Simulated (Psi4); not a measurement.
# IF (iodine monofluoride): B3LYP/def2-TZVP (core potential)

What is the energy change on altering one bond length of IF (iodine monofluoride) at B3LYP/def2-TZVP (core potential)? 

The results are computed with Psi4 1.11.

11 further runs of the same task are left out: 11 that didn't finish.

**What is known from experiment.**

Q: How long is the bond?
A: Microwave spectroscopy gives an equilibrium distance rₑ of 1.9097813 ± 0.0000038 Å, a compiled value [4] that compares directly with the minimum of a calculated potential curve. An older compiled length, 1.906 Å [5], is about 0.004 Å shorter and is best set aside.

Q: How strong is the bond?
A: Reference works give a dissociation energy of 66.2 kcal/mol [6] and an experimental bond energy of 67.0 kcal/mol [7]. The calculated well depth should lie higher than a dissociation energy from the ground vibrational level by the zero-point energy, roughly 0.9 kcal/mol. Leaving out spin-orbit coupling raises the calculated bond energy by a further 7 kcal/mol or so, mainly because the free iodine atom is then not stabilised.

Q: What is the enthalpy of formation?
A: For the gas formed from the elements, compiled values are −94.8 ± 3.8 kJ/mol at 298 K [2] and a standard value of −22.86 kcal/mol [1]; these agree within the stated uncertainty. At 0 K they are −92.9 ± 3.8 kJ/mol [2] and −22.192 ± 0.9 kcal/mol [3], which are nearly identical once converted.

Q: How much energy removes an electron?
A: The compiled first ionization energy is 10.62 eV, from experimental work of 1984 [2]. Spin-orbit splitting of the cation's ²Π ground state lowers the first threshold by roughly 0.3 eV relative to a calculation without it.

Sources

[1] a printed reference work, on standard formation enthalpies of inorganic substances
[2] a printed reference work, on gas-phase ionization energies and ion formation enthalpies
[3] a printed reference work, on enthalpies of formation of small gas molecules
[4] a printed reference work, on nuclear moments and diatomic microwave bond lengths
[5] a printed reference work, on bond force constants and lengths of diatomic molecules
[6] a printed reference work, on thermodynamic properties of gaseous interhalogen compounds
[7] a printed reference work, on polar covalence and bond energies of gaseous halides

This is context; the session makes no direct comparison.

### 1 The molecule

IF has 2 atoms, charge 0, and is taken as a singlet. As SMILES, `FI`. The bond length is the measured one.

Bond lengths: F1–I2 1.910 Å.

### 2 A single-point energy at B3LYP/def2-TZVP (core potential)

Input file calc.py:

```python
import psi4

psi4.set_memory('1600 MB')
psi4.set_num_threads(1)
psi4.core.set_output_file('output.dat', False)

molecule = psi4.geometry("""
F      0.000000     0.000000     0.000000
I      0.000000     0.000000     1.909759
symmetry c1
no_reorient
no_com
""")

psi4.set_options({
    'basis': 'def2-TZVP',
    'reference': 'rks',
    'puream': True,
    'e_convergence': 1e-09,
    'd_convergence': 1e-08,
    'scf_type': 'pk',
    'dft_radial_points': 99,
    'dft_spherical_points': 590,
})

E, wfn = psi4.energy('b3lyp', return_wfn=True)
psi4.oeprop(wfn, 'MAYER_INDICES', 'LOWDIN_CHARGES', 'DIPOLE', title='B3LYP')
print(f'b3lyp energy: {E:.10f} Eh')
```

On the command line:

```
python calc.py
```

output.dat:

```text
[...]
    !!!  WARNING: ECP capability is in beta. Please check occupations closely.  !!!
[...]
  Running in c1 symmetry.
[...]
  Nuclear repulsion =   62.345496159855777
[...]
  Multiplicity = 1
[...]
  Nalpha       = 17
  Nbeta        = 17
[...]
    Number of basis functions: 81
[...]
   @RKS iter   1:  -397.48337032451747   -2.28927e+00   8.64654e-03 ADIIS/DIIS
[...]
   @RKS iter  10:  -397.65548715082184   -9.66338e-13   1.93309e-09 DIIS
[...]
    Orbital Energies [Eh]
    ---------------------
    Doubly Occupied:
       1A    -24.692673     2A     -6.902412     3A     -4.933663
       4A     -4.911487     5A     -4.911487     6A     -1.980950
       7A     -1.973425     8A     -1.973425     9A     -1.954682
      10A     -1.954682    11A     -1.184489    12A     -0.724115
      13A     -0.479826    14A     -0.445975    15A     -0.445975
      16A     -0.287763    17A     -0.287763
[...]
  @RKS Final Energy:  -397.65548715082184
   => Energetics <=
    Nuclear Repulsion Energy =             62.3454961598557773
    One-Electron Energy =                -781.1296381716144879
    Two-Electron Energy =                 347.6650653157468014
    DFT Exchange-Correlation Energy =     -26.5364104548099320
    Empirical Dispersion Energy =           0.0000000000000000
    VV10 Nonlocal Energy =                  0.0000000000000000
    Total Energy =                       -397.6554871508218412
[...]
 Multipole Moments:
 ------------------------------------------------------------------------------------
     Multipole            Electronic (a.u.)      Nuclear  (a.u.)        Total (a.u.)
 ------------------------------------------------------------------------------------
 L = 1.  Multiply by 2.5417464519 to convert [e a0] to [Debye]
 Dipole X            :          0.0000000            0.0000000            0.0000000
 Dipole Y            :          0.0000000            0.0000000            0.0000000
 Dipole Z            :        -89.4466018           90.2230369            0.7764351
 Magnitude           :                                                    0.7764351
[...]
```

Standard output:

```text
b3lyp energy: -397.6554871508 Eh
```

It took 7.5 s on 1 thread of AMD EPYC 7R43 (Zen 3), shared host; peak memory 0.49 GiB.

### 3 The distorted shape: energy and gradient at B3LYP/def2-TZVP (core potential)

Input file fi.in:

```
memory 1600 mb

molecule m {
  F      0.00000000     0.00000000    -4.33076284
  I      0.00000000     0.00000000     3.60892147
  units au
  symmetry c1
}

set {
  puream true
  e_convergence 1e-09
  d_convergence 1e-08
  scf_type pk
  dft_radial_points 99
  dft_spherical_points 590
}

e_tot, wfn = gradient("b3lyp/def2-TZVP", return_wfn=True)
print_variables()
```

On the command line:

```
psi4 fi.in fi.out -n 1
```

fi.out:

```text
[...]
    !!!  WARNING: ECP capability is in beta. Please check occupations closely.  !!!
[...]
  Running in c1 symmetry.
[...]
  Nuclear repulsion =   28.338658215492700
[...]
  Multiplicity = 1
[...]
  Nalpha       = 17
  Nbeta        = 17
[...]
    Number of basis functions: 81
[...]
   @RKS iter   1:  -397.12155153431013   -2.36733e+00   1.08983e-02 ADIIS/DIIS
[...]
   @RKS iter  84:  -397.48978629448163   -8.37304e-11   8.04638e-09 DIIS
[...]
    Orbital Energies [Eh]
    ---------------------
    Doubly Occupied:
       1A    -24.648537     2A     -6.937981     3A     -4.969428
       4A     -4.946664     5A     -4.946664     6A     -2.014859
       7A     -2.008459     8A     -2.008459     9A     -1.989428
      10A     -1.989428    11A     -1.081090    12A     -0.755573
      13A     -0.357602    14A     -0.357602    15A     -0.343879
      16A     -0.336785    17A     -0.336785
[...]
  @RKS Final Energy:  -397.48978629448163
   => Energetics <=
    Nuclear Repulsion Energy =             28.3386582154926998
    One-Electron Energy =                -712.8957083362179219
    Two-Electron Energy =                 313.4796964863660946
    DFT Exchange-Correlation Energy =     -26.4124326601225476
    Empirical Dispersion Energy =           0.0000000000000000
    VV10 Nonlocal Energy =                  0.0000000000000000
    Total Energy =                       -397.4897862944816325
[...]
 Multipole Moments:
 ------------------------------------------------------------------------------------
     Multipole            Electronic (a.u.)      Nuclear  (a.u.)        Total (a.u.)
 ------------------------------------------------------------------------------------
 L = 1.  Multiply by 2.5417464519 to convert [e a0] to [Debye]
 Dipole X            :         -0.0000002            0.0000000           -0.0000002
 Dipole Y            :          0.0000000            0.0000000            0.0000000
 Dipole Z            :         38.4842285          -36.3063436            2.1778849
 Magnitude           :                                                    2.1778849
[...]
  -Total Gradient:
     Atom            X                  Y                   Z
    ------   -----------------  -----------------  -----------------
       1       -0.000000007195    -0.000000001959    -0.010563230972
       2        0.000000007193     0.000000001959     0.010563215251
[...]
```

Run time: 26 s. Hardware: 1 thread of AMD EPYC 7R43 (Zen 3), shared host; peak memory 0.43 GiB.

### 4 Outcome

Level: B3LYP/def2-TZVP (core potential).

```
                                                         quantity          value
                                        first shape: total energy  -397.65549 Eh
                                       first shape: dipole moment         1.97 D
                                         first shape: HOMO energy       -7.83 eV
                                         first shape: LUMO energy       -3.77 eV
                                       first shape: HOMO–LUMO gap        4.06 eV
                                    distorted shape: total energy  -397.48979 Eh
                                   distorted shape: dipole moment         5.54 D
                                     distorted shape: HOMO energy       -9.16 eV
                                     distorted shape: LUMO energy       -8.39 eV
                                   distorted shape: HOMO–LUMO gap        0.78 eV
                        distorted shape: largest force on an atom     0.543 eV/Å
energy change with the F1–I2 bond stretched from 1.910 to 4.202 Å       4.509 eV
```

**Reading.** One bond (distorted shape) is far stretched, which a spin-restricted single reference describes badly; a broken-symmetry solution may lie lower. With the F1–I2 bond stretched from 1.910 to 4.202 Å the energy rises by 4.51 eV (435 kJ/mol). The first shape isn't relaxed at this level, so the change isn't measured from a minimum. A restricted reference can't describe the breaking bond well at this length.
